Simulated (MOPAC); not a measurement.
# PM6-D3H4 run of GeO (SMILES [O]=[Ge])

Wanted: a geometry optimisation of GeO. 

The calculation is run with MOPAC 23.2.5.

3 further runs of the same task are left out: 3 set aside as unsound or not needed.

**Experimental background.**

Germanium monoxide is a closed-shell diatomic with ten valence electrons, isovalent with CO and SiO, and it has a short, strong and polar multiple bond.

The equilibrium Ge–O distance in the X ¹Σ⁺ ground state, compiled from spectroscopy, is 1.625 Å [2]. Two other reference works give 1.651 Å [3] and 1.650 Å [4] for the gaseous molecule. These are old values, too long by about 0.03 Å, and the shorter distance is the one to set beside a computed equilibrium geometry.

The harmonic wavenumber ωₑ of the ground state is 986.49 cm⁻¹, also a compiled spectroscopic value [2]. The observed stretching fundamental of ⁷⁴Ge¹⁶O in an inert gas matrix is 973 cm⁻¹ [5]. The two are different quantities: anharmonicity lowers the fundamental by roughly 9 cm⁻¹, and the matrix can shift it further. A harmonic calculation therefore belongs beside ωₑ.

For the strength of the bond, reference works give 669 kJ/mol [6] and, in an older compilation, a dissociation energy of 6.89 eV [7]; on a common scale they differ by about 4 kJ/mol. Both are somewhat higher than the later accepted value of roughly 660 kJ/mol. The polarity of the bond appears in a total dipole moment of 3.282 D for the gaseous molecule [1].

The compiled standard entropy of the gas, 219.91 J/(mol K) [8], is an old value, lower than later tables by about 4 J/(mol K).

Sources

[1] a printed reference work, on electric dipole moments of small molecules
[2] a printed reference work, on spectroscopic constants of ground-state diatomic molecules
[3] a printed reference work, on bond energies and lengths of gaseous monoxides
[4] a printed reference work, on bond properties of heteronuclear diatomic molecules
[5] a printed reference work, on vibrational frequencies of diatomic molecules and radicals
[6] a printed reference work, on melting points, boiling points and bond dissociation energies
[7] a printed reference work, on electron affinities and diatomic molecule dissociation energies
[8] a printed reference work, on germanium electrode potentials and thermodynamic data

This is context; the session makes no direct comparison.

### Step 1. The structure to begin with

The species is GeO (2 atoms), meant as a singlet with charge 0. SMILES: `[O]=[Ge]`. All atoms were displaced at random from a relaxed shape. The run starts from this shape.

Bond lengths: O1–Ge2 1.626 Å.

### Step 2. A geometry optimisation at PM6-D3H4

File job.mop:

```
PM6-D3H4 PRECISE EF CYCLES=300 DISP GNORM=0.01 BONDS AUX(PRECISION=6) T=10M THREADS=1
job GeO
[O]=[Ge]
O     -0.000480    -0.019484    -0.011329
Ge    -0.003250     0.018716     1.613781
```

Launch:

```sh
mopac job.mop
```

job.out:

```text
MOPAC v23.2.5
PM6-D3H4 CALCULATION RESULTS
[...]
 *  GNORM      - EXIT WHEN GRADIENT NORM DROPS BELOW 0.010
[...]
           Empirical Formula: O Ge  =     2 atoms
      MOLECULAR POINT GROUP   :   C*v
[...]
 CYCLE:     1 TIME:   0.008 TIME LEFT: 10.00M  GRAD.:    46.104 HEAT: -6.092029
[...]
 CYCLE:     4 TIME:   0.000 TIME LEFT: 10.00M  GRAD.:     0.000 HEAT: -6.686811
[...]
     SCF FIELD WAS ACHIEVED
[...]
                              SUM =         -6.68681 KCAL/MOL = FINAL HEAT OF FORMATION
          TOTAL ENERGY            =       -370.55359 EV
          ELECTRONIC ENERGY       =       -532.21872 EV
          CORE-CORE REPULSION     =        161.66513 EV
          COSMO AREA              =         81.47 SQUARE ANGSTROMS
          COSMO VOLUME            =         67.93 CUBIC ANGSTROMS
          GRADIENT NORM           =          0.00008          =       0.00006 PER ATOM
          IONIZATION POTENTIAL    =          9.112219 EV
          HOMO LUMO ENERGIES (EV) =         -9.112 -0.349
          NO. OF FILLED LEVELS    =          5
          MOLECULAR WEIGHT        =         88.5894         POINT GROUP:  C*v
[...]
                             CARTESIAN COORDINATES
   1    O       -0.000501203    -0.019123376     0.006527792
   2   Ge       -0.003228797     0.018355376     1.595924208
           Empirical Formula: O Ge  =     2 atoms
      MOLECULAR POINT GROUP   :   C*v
[...]
              NET ATOMIC CHARGES AND DIPOLE CONTRIBUTIONS
  ATOM NO.   TYPE          CHARGE      No. of ELECS.   s-Pop       p-Pop
    1          O          -0.698558        6.6986     1.83568     4.86288
    2         Ge           0.698558        3.3014     1.80240     1.49904
 DIPOLE           X         Y         Z       TOTAL
 POINT-CHG.    -0.009     0.126     5.333     5.334
 HYBRID         0.004    -0.053    -2.254     2.255
 SUM           -0.005     0.073     3.079     3.079
[...]
 * JOB ENDED NORMALLY *
[...]
```

Wall time 0.04 s (1 thread of Arm Neoverse N1, shared host).

Steps, from the record of the run:

| step | energy from the first frame kept (eV) | largest force (eV/Å) |
| --- | --- | --- |
| 0 | 0.0000 | 1.4137 |
| 1 | -0.0258 | 0.0157 |
| 2 | -0.0258 | 0.0014 |
| 3 | -0.0258 | 0.0000 |

After the run. Bond lengths: O1–Ge2 1.590 Å.

### Step 3. Outcome

Level: PM6-D3H4.

| quantity | value |
| --- | --- |
| total energy at the end | -13.61759 Eh |
| dipole moment | 3.08 D |
| HOMO energy | -9.11 eV |
| LUMO energy | -0.35 eV |
| HOMO–LUMO gap | 8.76 eV |
| bond length | 1.590 Å |
| heat of formation | -6.7 kcal/mol |

At the final geometry: Bond lengths: O1–Ge2 1.590 Å. The optimisation took 3 steps and changed the energy by -0.026 eV.
